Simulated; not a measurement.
**ClF (chlorine monofluoride) at BLYP/cc-pVTZ**

Aim: the energy change on altering one bond length of ClF (chlorine monofluoride) at BLYP/cc-pVTZ, from 2 runs. 

The results are computed with an electronic-structure code.

33 further runs of the same task are left out: 33 set aside as unsound or not needed.

**Experimental background.**

These values for the free ClF molecule come from reference works and suit a general check of a calculation better than a fine test.

The equilibrium Cl–F distance is given as $1.63$ Å [4], and a second compilation has $1.6281$ Å [5]. The two agree on rounding, and the equilibrium distance can be set directly beside a computed energy minimum.

For the bond dissociation energy, the compiled values are $61.0$ kcal/mol at 298 K [1], $60.5$ kcal/mol [2] and $60.3$ kcal/mol [3], a span of $0.7$ kcal/mol. A static bond energy computed without spin-orbit coupling lies above the 0 K dissociation energy by roughly 2 kcal/mol, about half of it zero-point energy and half the spin-orbit lowering of the free atoms, while the 298 K enthalpy is itself roughly 1 kcal/mol above the 0 K value.

The formation enthalpies agree less well. At 298 K one compilation gives $-13.5$ kcal/mol [10] and another $-50.3$ kJ/mol [11], or about $-12$ kcal/mol; an old value for 0 K is $-12.12 \pm 0.6$ kcal/mol [9]. The quantity hardly changes between these temperatures, so all three can be compared. Taken with the well-known enthalpies of the free atoms, the 298 K bond energy implies about $-13$ kcal/mol, which favours the more negative figure; the other two are doubtful.

The dipole moment is $0.88$ D [4] or $0.89$ D [6], which tests the magnitude of a computed dipole to about a hundredth of a debye.

The quadrupole coupling constant $eqQ$ of $^{35}$Cl is $-146.0$ MHz [8], and the same magnitude appears unsigned in another compilation [7]. A computed field gradient at chlorine must first be converted with a nuclear quadrupole moment, whose adopted value affects the comparison.

Sources

[1] a printed reference work, on bond dissociation energies of gaseous molecules
[2] a printed reference work, on bond properties of heteronuclear diatomic molecules
[3] a printed reference work, on bond lengths and energies of heteronuclear diatomics
[4] a printed reference work, on bond lengths and dipole moments of small molecules
[5] a printed reference work, on bond force constants and lengths of diatomic molecules
[6] a printed reference work, on preparation and properties of halogen fluorides
[7] a printed reference work, on nuclear quadrupole coupling in diatomic halides
[8] a printed reference work, on nuclear quadrupole coupling constants in molecules
[9] a printed reference work, on enthalpies of formation of small gas molecules
[10] a printed reference work, on thermodynamic properties of gaseous interhalogen compounds
[11] a printed reference work, on standard thermodynamic properties of inorganic substances

This is context; the session makes no direct comparison.

## 1. The system as given

The species is ClF (2 atoms), meant as a singlet with charge 0. SMILES: `FCl`. The coordinates come from a PBE0-D4/def2-TZVP relaxation.

Bond lengths: F1–Cl2 1.620 Å.

## 2. The energy at BLYP/cc-pVTZ

job.yaml

```yaml
basis:
  gaussian:
    orbitals: cc-pVTZ
crystal:
  periodic: [false, false, false]
  atoms:
    - symbol: F
      position_ang: [-0.000000, -0.000000, 0.031290]
    - symbol: Cl
      position_ang: [0.000000, 0.000000, 1.650960]
hamiltonian:
  xc: {name: BLYP}
accuracy: high
output: {orbitals: {seedname: orbitals}}
```

Command:

```sh
$ dft run job.yaml --threads 1 --pin off --max-ram 3480MiB --events-out events.jsonl --progress --plain --runs-dir runs
```

The program printed:

```text
Warning: RAYON_NUM_THREADS=1 ignored (pool sized by the plan → 1); use --threads N
Functional definition: BLYP
  name "BLYP"
  parameter beta = 0.0042
  parameter a = 0.04918
  parameter b = 0.132
  parameter c = 0.2533
  parameter d = 0.349
  exchange = b88_x(beta = beta)
  correlation = lyp_c(a = a, b = b, c = c, d = d)
881 factors; integrals over basis functions are off by at most 4.0e-9 eV
mean field evaluation 1: about -15237.8255 eV, gradient 2.7e1 eV
mean field evaluation 2: about -15233.0883 eV, gradient 6.2e1 eV
mean field evaluation 4: about -15238.7452 eV, gradient 1.6e0 eV
mean field evaluation 8: about -15238.7462 eV, gradient 9.0e-2 eV
mean field evaluation 16: about -15238.7462 eV, gradient 1.7e-7 eV
mean field -15238.74619392 eV, -560.0135934333 hartree, gradient 2.5e-8 eV, S^2 0.000000; 0 other end points of the search recorded, 0 dependent functions left out
reference -15238.74622501 eV, -560.0135945759 hartree; 13, 13 occupied and 51, 51 virtual orbitals, 881 factors
Total energy: -15238.74622501 eV, -560.0135945759 hartree
```

Run time: 1.6 s. Hardware: 1 thread of Arm Neoverse V2, shared host; peak memory 0.11 GiB.

## 3. The distorted shape at the same level

run.yaml

```yaml
crystal:
  periodic: [false, false, false]
  atoms:
    - symbol: F
      position_ang: [-0.000000, -0.000000, -0.454640]
    - symbol: Cl
      position_ang: [0.000000, 0.000000, 1.650960]
basis:
  gaussian:
    orbitals: cc-pVTZ
hamiltonian:
  xc: {name: BLYP}
accuracy: high
output: {orbitals: {seedname: orbitals}}
```

Command:

```sh
$ dft run run.yaml --threads 1 --pin off --max-ram 3480MiB --events-out events.jsonl --progress --plain --runs-dir runs
```

The program printed:

```text
Warning: RAYON_NUM_THREADS=1 ignored (pool sized by the plan → 1); use --threads N
Functional definition: BLYP
  name "BLYP"
  parameter beta = 0.0042
  parameter a = 0.04918
  parameter b = 0.132
  parameter c = 0.2533
  parameter d = 0.349
  exchange = b88_x(beta = beta)
  correlation = lyp_c(a = a, b = b, c = c, d = d)
840 factors; integrals over basis functions are off by at most 4.0e-9 eV
mean field evaluation 1: about -15234.8758 eV, gradient 3.9e1 eV
mean field evaluation 2: about -15198.2189 eV, gradient 1.2e2 eV
mean field evaluation 4: about -15237.6939 eV, gradient 3.0e0 eV
mean field evaluation 8: about -15237.7066 eV, gradient 5.4e-2 eV
mean field evaluation 16: about -15237.7066 eV, gradient 5.4e-7 eV
mean field -15237.70660926 eV, -559.9753894017 hartree, gradient 4.5e-8 eV, S^2 0.000000; 0 other end points of the search recorded, 0 dependent functions left out
reference -15237.70664006 eV, -559.9753905336 hartree; 13, 13 occupied and 51, 51 virtual orbitals, 840 factors
Total energy: -15237.70664006 eV, -559.9753905336 hartree
```

Wall time 1.5 s (1 thread of Arm Neoverse V2, shared host); peak memory 0.1 GiB.

## 4. What came out

At BLYP/cc-pVTZ:

```
                                                          quantity          value
                                         first shape: total energy  -560.01359 Eh
                                          first shape: HOMO energy       -7.54 eV
                                          first shape: LUMO energy       -3.99 eV
                                        first shape: HOMO–LUMO gap        3.55 eV
                                     distorted shape: total energy  -559.97539 Eh
                                      distorted shape: HOMO energy       -8.55 eV
                                      distorted shape: LUMO energy       -7.62 eV
                                    distorted shape: HOMO–LUMO gap        0.93 eV
energy change with the F1–Cl2 bond stretched from 1.620 to 2.106 Å       1.040 eV
```

In words: With the F1–Cl2 bond stretched from 1.620 to 2.106 Å the energy rises by 1.04 eV (24 kcal/mol). The first shape isn't relaxed at this level, so the change isn't measured from a minimum.
